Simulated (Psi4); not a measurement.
**wB97M-V/aug-cc-pVDZ run of CF4 (tetrafluoromethane)**

Aim: the energy change on altering one bond length of CF4 (tetrafluoromethane) at wB97M-V/aug-cc-pVDZ, from 2 runs. 

The results are computed with Psi4 1.11.

4 further runs of the same task are left out: 1 that didn't finish, 3 set aside as unsound or not needed.

**Experimental background.**

Reference works give the enthalpy of formation of the gas from the elements as −933.03 kJ/mol under standard conditions [1] and as −933.2 kJ/mol [2]; a compiled value for 0 K is −927.9 kJ/mol [3]. The last is the closest to a calculated reaction energy, but it still contains zero-point motion. That of the molecule amounts to roughly 45 kJ/mol and is offset only in part by that of the elements.

The mean static polarisability, from the dielectric constant, is compiled as 4.270 × 10⁻⁴⁰ C² m² J⁻¹ [5]. A compiled polarisability volume of 38.38 × 10⁻²⁵ cm³ [6] is the same quantity in other units, and the two agree. A dielectric measurement also takes in the vibrational polarisation, which is large for the strongly polar C–F bonds, so a purely electronic polarisability at fixed nuclei lies lower.

The compiled proton affinity is 529.3 kJ/mol [4]. X-ray photoelectron spectroscopy of the free molecule gave a C 1s binding energy of 301.8 ± 0.2 eV, a compiled value from work of 1970 [7].

Two values are less secure. The compiled F 1s binding energy, 695.0 ± 0.2 eV by the same technique [7], is an old one and lies somewhat below later determinations. The first ionisation energy is compiled as 16.0 eV [8], but CF₄⁺ dissociates promptly to CF₃⁺ and F, so this figure is unsuitable for comparison with an adiabatic energy.

Sources

[1] a printed reference work, on standard thermodynamic data of inorganic and organic substances
[2] a printed reference work, on thermochemical and physical properties of inorganic compounds
[3] a printed reference work, on standard thermodynamic properties of substances
[4] a printed reference work, on gas-phase proton affinities of small molecules
[5] a printed reference work, on molecular polarisabilities and hyperpolarisabilities of small molecules
[6] a printed reference work, on physical properties of adsorbate gases and vapors
[7] a printed reference work, on core-level binding energies of small gas molecules
[8] a printed reference work, on ionization and energy loss in detector gases

The runs below aren't set against these values.

## (1) The molecule

CF4 has 5 atoms, charge 0, and is taken as a singlet. As SMILES, `FC(F)(F)F`. Geometry: relaxed at PBE0-D4/def2-TZVP.

Bond lengths: F1–C2 1.318 Å, C2–F3 1.318 Å, C2–F4 1.318 Å, C2–F5 1.318 Å. Angles: F1–C2–F3 109.5°, F1–C2–F4 109.5°, F1–C2–F5 109.5°, F3–C2–F4 109.5°, F3–C2–F5 109.5°, F4–C2–F5 109.5°.

## (2) The energy at wB97M-V/aug-cc-pVDZ

cf4.py reads:

```python
import psi4

psi4.set_memory(1600000000)
psi4.set_num_threads(1)
psi4.core.set_output_file('run.log', False)

mol = psi4.geometry("""
F     -0.850100     0.025300     0.989500
C      0.010000    -0.014700    -0.008300
F      1.157500    -0.501300     0.420100
F     -0.464000    -0.786000    -0.966200
F      0.196600     1.203000    -0.476700
units angstrom
symmetry c1
""")

psi4.set_options({
    'puream': True,
    'e_convergence': 1e-09,
    'd_convergence': 1e-08,
    'scf_type': 'pk',
    'dft_radial_points': 99,
    'dft_spherical_points': 590,
})

E = psi4.energy('wb97m-v/aug-cc-pVDZ')
print('E =', round(E, 9))
```

The run is started by

```sh
python cf4.py
```

run.log, shortened:

```text
[...]
  Running in c1 symmetry.
[...]
  Nuclear repulsion =  206.220055212762844
[...]
  Multiplicity = 1
[...]
  Nalpha       = 21
  Nbeta        = 21
[...]
    Number of basis functions: 115
[...]
   @RKS iter   1:  -437.33162658019154   -1.62439e-01   5.23319e-03 DIIS/ADIIS
[...]
   @RKS iter  10:  -437.45382520441819   -8.52651e-13   6.36709e-10 DIIS
[...]
    Orbital Energies [Eh]
    ---------------------
    Doubly Occupied:
       1A    -25.001381     2A    -25.001377     3A    -25.001363
       4A    -25.001347     5A    -10.709909     6A     -1.532263
       7A     -1.415790     8A     -1.415771     9A     -1.415747
      10A     -0.872859    11A     -0.773578    12A     -0.773571
      13A     -0.773564    14A     -0.635269    15A     -0.635265
      16A     -0.603581    17A     -0.603574    18A     -0.603568
      19A     -0.560013    20A     -0.560004    21A     -0.559999
[...]
  @RKS Final Energy:  -437.45382520441819
   => Energetics <=
    Nuclear Repulsion Energy =            206.2200552127628441
    One-Electron Energy =               -1016.6586851330705485
    Two-Electron Energy =                 407.5681033378819507
    DFT Exchange-Correlation Energy =     -34.7560631390498074
    Empirical Dispersion Energy =           0.0000000000000000
    VV10 Nonlocal Energy =                  0.1727645170573076
    Total Energy =                       -437.4538252044181945
[...]
 Multipole Moments:
 ------------------------------------------------------------------------------------
     Multipole            Electronic (a.u.)      Nuclear  (a.u.)        Total (a.u.)
 ------------------------------------------------------------------------------------
 L = 1.  Multiply by 2.5417464519 to convert [e a0] to [Debye]
 Dipole X            :         -0.0000087           -0.0000000           -0.0000087
 Dipole Y            :          0.0001303            0.0000257            0.0001560
 Dipole Z            :          0.0000940            0.0000129            0.0001068
 Magnitude           :                                                    0.0001893
[...]
```

Standard output:

```text
E = -437.453825204
```

It took 55 s on 1 thread of Intel Xeon 6975P-C (Granite Rapids), shared host; peak memory 0.85 GiB.

## (3) The distorted shape

cf4.json reads:

```json
{
  "schema_name": "qcschema_input",
  "schema_version": 1,
  "molecule": {
    "schema_name": "qcschema_molecule",
    "schema_version": 2,
    "symbols": ["F", "C", "F", "F", "F"],
    "geometry": [-1.33774657, 0.48505868, 2.4129157, 0.28760687, 0.40946964, 0.52734697, 2.4560676, -0.5100711, 1.33690564, -0.87683292, -1.48532473, -1.82585338, 0.64022976, 2.71058914, -0.35780074],
    "molecular_charge": 0,
    "molecular_multiplicity": 1,
    "fix_symmetry": "c1",
    "fix_com": true,
    "fix_orientation": true
  },
  "driver": "energy",
  "model": {
    "method": "wb97m-v",
    "basis": "aug-cc-pVDZ"
  },
  "keywords": {
    "reference": "rks",
    "puream": true,
    "e_convergence": 1e-09,
    "d_convergence": 1e-08,
    "scf_type": "pk",
    "dft_radial_points": 99,
    "dft_spherical_points": 590
  }
}
```

The run is started by

```sh
psi4 --qcschema cf4.json -n 1 --memory 1600MB
```

stdout, shortened:

```text
[...]
  Running in c1 symmetry.
[...]
  Nuclear repulsion =  193.204252162898598
[...]
  Multiplicity = 1
[...]
  Nalpha       = 21
  Nbeta        = 21
[...]
    Number of basis functions: 115
[...]
   @RKS iter   1:  -437.23148507415817   -4.94427e-01   5.74795e-03 ADIIS/DIIS
[...]
   @RKS iter  11:  -437.39869751815115   -4.20641e-12   6.59702e-09 DIIS
[...]
    Orbital Energies [Eh]
    ---------------------
    Doubly Occupied:
       1A    -25.035448     2A    -25.035443     3A    -25.035428
       4A    -24.945155     5A    -10.740371     6A     -1.533379
       7A     -1.440935     8A     -1.440915     9A     -1.293578
      10A     -0.888021    11A     -0.782032    12A     -0.782024
      13A     -0.747304    14A     -0.646900    15A     -0.646894
      16A     -0.610342    17A     -0.610331    18A     -0.586257
      19A     -0.555955    20A     -0.520878    21A     -0.520878
[...]
  @RKS Final Energy:  -437.39869751815115
   => Energetics <=
    Nuclear Repulsion Energy =            193.2042521628985980
    One-Electron Energy =                -990.7049956590199145
    Two-Electron Energy =                 394.5385232960830422
    DFT Exchange-Correlation Energy =     -34.6102013880167618
    Empirical Dispersion Energy =           0.0000000000000000
    VV10 Nonlocal Energy =                  0.1737240699039347
    Total Energy =                       -437.3986975181511525
[...]
 Multipole Moments:
 ------------------------------------------------------------------------------------
     Multipole            Electronic (a.u.)      Nuclear  (a.u.)        Total (a.u.)
 ------------------------------------------------------------------------------------
 L = 1.  Multiply by 2.5417464519 to convert [e a0] to [Debye]
 Dipole X            :         -9.4147386            9.6611021            0.2463635
 Dipole Y            :        -12.8580397           13.2590858            0.4010460
 Dipole Z            :        -16.7615964           17.2595868            0.4979904
 Magnitude           :                                                    0.6852206
[...]
```

The result, in JSON:

```text
{
 "driver": "energy",
 "model": {
  "method": "wb97m-v",
  "basis": "aug-cc-pVDZ"
 },
 "success": true,
 "return_result": -437.39869751815115,
 "properties": {
  "calcinfo_nbasis": 115,
  "calcinfo_nmo": 115,
  "calcinfo_nalpha": 21,
  "calcinfo_nbeta": 21,
  "calcinfo_natom": 5,
  "nuclear_repulsion_energy": 193.2042521628986,
  "return_energy": -437.39869751815115,
  "scf_one_electron_energy": -990.7049956590199,
  "scf_two_electron_energy": 394.53852329608304,
  "scf_vv10_energy": 0.17372406990393474,
  "scf_xc_energy": -34.61020138801676,
  "scf_dipole_moment": [0.2463634727466335, 0.4010460012971109, 0.4979903972673796],
  "scf_total_energy": -437.39869751815115,
  "scf_iterations": 11
 }
}
```

It took 59 s on 1 thread of Intel Xeon 6975P-C (Granite Rapids), shared host; peak memory 0.85 GiB.

## (4) Results

At wB97M-V/aug-cc-pVDZ:

```
                                                         quantity          value
                                        first shape: total energy  -437.45383 Eh
                                       first shape: dipole moment         0.00 D
                                         first shape: HOMO energy      -15.24 eV
                                         first shape: LUMO energy        1.21 eV
                                       first shape: HOMO–LUMO gap       16.45 eV
                                    distorted shape: total energy  -437.39870 Eh
                                   distorted shape: dipole moment         1.74 D
                                     distorted shape: HOMO energy      -14.17 eV
                                     distorted shape: LUMO energy        0.23 eV
                                   distorted shape: HOMO–LUMO gap       14.40 eV
energy change with the C2–F4 bond stretched from 1.318 to 1.713 Å       1.500 eV
```

In words: With the C2–F4 bond stretched from 1.318 to 1.713 Å the energy rises by 1.50 eV (35 kcal/mol). The first shape isn't relaxed at this level, so the change isn't measured from a minimum.
